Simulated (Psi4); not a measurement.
**PO (Phosphorus monoxide) at UCCSD/6-31G(d) (spherical functions, sweep point 4)**

Aim: the vertical ionisation energy of PO (Phosphorus monoxide) at UCCSD/6-31G* (spherical functions, sweep point 4), from 2 runs. 

The results are computed with Psi4 1.11.

7 further runs of the same task are left out: 5 that didn't finish, 2 set aside as unsound or not needed.

**What is known from experiment.**

Q: How long is the bond?
A: Ultraviolet spectroscopy gives an equilibrium length $r_e = 1.4759$ Å [6]. An older compiled distance is $147.4$ pm [5]. Another old value, $1.449$ Å [4], is too short: it disagrees with the rotational constant below, whereas $1.4759$ Å fits it.

Q: What is the rotational constant?
A: For $^{31}\mathrm{P}^{16}\mathrm{O}$ in its $X\,^2\Pi$ ground state, the compiled $B_e$ is $0.7337$ cm$^{-1}$ [1].

Q: How far is the ground state split?
A: The two components of $X\,^2\Pi$ lie $223.8$ cm$^{-1}$ apart, an old value read from the heads of electronic bands [8].

Q: How strongly does PO bind an electron?
A: Compiled electron affinities of the neutral radical are $1.092$ eV [3] and $1.11$ eV [2], the latter being the older value. Spin-orbit coupling lowers neutral PO by half the doublet splitting, so a calculation without it overestimates the affinity by roughly $0.01$ eV on this account.

Q: How strong is the bond?
A: The compiled bond energy is $141$ kcal/mol [7]. Zero-point vibration takes up roughly $2$ kcal/mol of the well depth, so a static calculation should give a larger figure than a dissociation energy counted from the lowest vibrational level.

Sources

[1] a printed reference work, on spectroscopic constants of diatomic molecules
[2] a printed reference work, on molecular dipole moments, polarizabilities and electron affinities
[3] a printed reference work, on electron affinities of atoms and small molecules
[4] a printed reference work, on dissociation energies and lengths of chemical bonds
[5] a printed reference work, on bond energies and lengths of gaseous monoxides
[6] a printed reference work, on gas-phase molecular structures of inorganic molecules
[7] a printed reference work, on lone pairs, electronegativity and diatomic bond energies
[8] a printed reference work, on spectroscopic constants of diatomic molecules

The runs below aren't set against these values.

## 1. Starting point

PO has 2 atoms, charge 0, and is taken as a doublet. As SMILES, `O=[P]`. The shape is that of a GFN2-xTB optimisation.

Bond lengths: O1–P2 1.455 Å.

## 2. A single-point energy at UCCSD/6-31G(d) (spherical functions, sweep point 4)

File job.in:

```
memory 1600 MB

molecule geom {
  0 2
  O      0.000000     0.000000     0.000000
  P      0.000000     0.000000     1.455090
  units angstrom
  symmetry c1
}

set {
  basis           6-31G*
  reference       uhf
  puream          true
  scf_type        pk
  num_frozen_docc 6
  maxiter         150
}

e, wfn = energy("ccsd", return_wfn=True)
print_variables()
```

Launch:

```bash
$ psi4 job.in job.out -n 1
```

job.out:

```text
[...]
  Running in c1 symmetry.
[...]
  Nuclear repulsion =   43.640781862565198
[...]
  Multiplicity = 2
[...]
  Nalpha       = 12
  Nbeta        = 11
[...]
    Number of basis functions: 32
[...]
   @UHF iter   1:  -415.46116126543461   -6.16401e-01   1.35006e-02 DIIS/ADIIS
[...]
   @UHF iter  17:  -415.54645214741430   -1.30740e-12   6.31952e-09 DIIS
[...]
   @S^2 Observed:                7.642227043E-01
[...]
    Orbital Energies [Eh]
    ---------------------
    Alpha Occupied:
       1A    -80.010033     2A    -20.590472     3A     -7.561726
       4A     -5.461235     5A     -5.452586     6A     -5.451127
       7A     -1.365933     8A     -0.759315     9A     -0.607216
      10A     -0.550834    11A     -0.519521    12A     -0.322942
    Alpha Virtual:
      13A      0.023285    14A      0.170366    15A      0.358202
      16A      0.418672    17A      0.441904    18A      0.632188
      19A      0.845521    20A      0.846323    21A      0.909206
      22A      0.941612    23A      1.073466    24A      1.241814
      25A      1.268913    26A      1.515603    27A      1.668800
[...]
  @UHF Final Energy:  -415.54645214741430
   => Energetics <=
    Nuclear Repulsion Energy =             43.6407818625651984
    One-Electron Energy =                -661.6707789397248689
    Two-Electron Energy =                 202.4835449297453920
    Total Energy =                       -415.5464521474142998
  UHF NO Occupations:
  HONO-2 :   10  A 1.9979072
  HONO-1 :   11  A 1.9964044
[...]
 Multipole Moments:
 ------------------------------------------------------------------------------------
     Multipole            Electronic (a.u.)      Nuclear  (a.u.)        Total (a.u.)
 ------------------------------------------------------------------------------------
 L = 1.  Multiply by 2.5417464519 to convert [e a0] to [Debye]
 Dipole X            :         -0.0000000            0.0000000           -0.0000000
 Dipole Y            :         -0.0000000            0.0000000           -0.0000000
 Dipole Z            :          1.4792841           -0.4605270            1.0187571
 Magnitude           :                                                    1.0187571
[...]
      * MP2 total energy                      = -415.817840213174406
[...]
      * CCSD total energy                     = -415.827080426097780
[...]
```

Run time: 3.9 s. Hardware: 1 thread of AMD EPYC 9R45 (Zen 5), shared host; peak memory 0.19 GiB.

## 3. The singlet cation at the same level

File op.dat:

```
memory 1.6 GB

molecule {
  1 1
  O      0.000000     0.000000     0.000000
  P      0.000000     0.000000     1.455090
  symmetry c1
}

set globals {
  basis           6-31G*
  puream          true
  scf_type        pk
  num_frozen_docc 6
}

E = energy('ccsd')
```

Launch:

```bash
$ psi4 -i op.dat -o op.out -n 1
```

op.out:

```text
[...]
  Running in c1 symmetry.
[...]
  Nuclear repulsion =   43.640781862565198
[...]
  Multiplicity = 1
[...]
  Nalpha       = 11
  Nbeta        = 11
[...]
    Number of basis functions: 32
[...]
   @RHF iter   1:  -415.14498527610976   -3.00225e-01   1.36046e-02 ADIIS/DIIS
[...]
   @RHF iter  10:  -415.24775521107557   -9.66338e-13   5.06589e-09 DIIS
[...]
    Orbital Energies [Eh]
    ---------------------
    Doubly Occupied:
       1A    -80.412838     2A    -20.946618     3A     -7.952932
       4A     -5.842806     5A     -5.842806     6A     -5.842503
       7A     -1.688593     8A     -1.056400     9A     -0.861122
      10A     -0.850037    11A     -0.850037
[...]
  @RHF Final Energy:  -415.24775521107557
   => Energetics <=
    Nuclear Repulsion Energy =             43.6407818625651984
    One-Electron Energy =                -653.4836882981026065
    Two-Electron Energy =                 194.5951512244618584
    Total Energy =                       -415.2477552110755710
[...]
 Multipole Moments:
 ------------------------------------------------------------------------------------
     Multipole            Electronic (a.u.)      Nuclear  (a.u.)        Total (a.u.)
 ------------------------------------------------------------------------------------
 L = 1.  Multiply by 2.5417464519 to convert [e a0] to [Debye]
 Dipole X            :          0.0000000            0.0000000            0.0000000
 Dipole Y            :         -0.0000000            0.0000000           -0.0000000
 Dipole Z            :          2.0559802           -0.4605270            1.5954532
 Magnitude           :                                                    1.5954532
[...]
      * MP2 total energy                      = -415.541691920165817
[...]
      * CCSD total energy                     = -415.542556617901482
[...]
```

It took 3 s on 1 thread of AMD EPYC 9R45 (Zen 5), shared host; peak memory 0.19 GiB.

## 4. Outcome

At UCCSD/6-31G* (spherical functions, sweep point 4), 6 core orbitals frozen:

| quantity | value |
| --- | --- |
| doublet PO: total energy | -415.82708 Eh |
| doublet PO: HOMO energy (Hartree–Fock orbitals) (highest over α and β) | -8.79 eV |
| doublet PO: LUMO energy (Hartree–Fock orbitals) (lowest over α and β) | 0.63 eV |
| doublet PO: correlation energy (6 core orbitals frozen) | -280.6 mEh |
| doublet PO: ⟨S²⟩ of the reference determinant | 0.764 |
| doublet PO: T1 diagnostic | 0.034 |
| singlet cation: total energy | -415.54256 Eh |
| singlet cation: HOMO energy (Hartree–Fock orbitals) | -23.13 eV |
| singlet cation: LUMO energy (Hartree–Fock orbitals) | -7.50 eV |
| singlet cation: HOMO–LUMO gap (Hartree–Fock orbitals) | 15.63 eV |
| singlet cation: correlation energy (6 core orbitals frozen) | -294.8 mEh |
| singlet cation: T1 diagnostic | 0.030 |
| vertical ionisation energy (to the singlet cation) | 7.742 eV |

Removing an electron at fixed nuclei costs 7.74 eV (179 kcal/mol). The T1 diagnostic (singlet cation) of 0.030 is above the customary mark for such species, so a single reference may not serve.
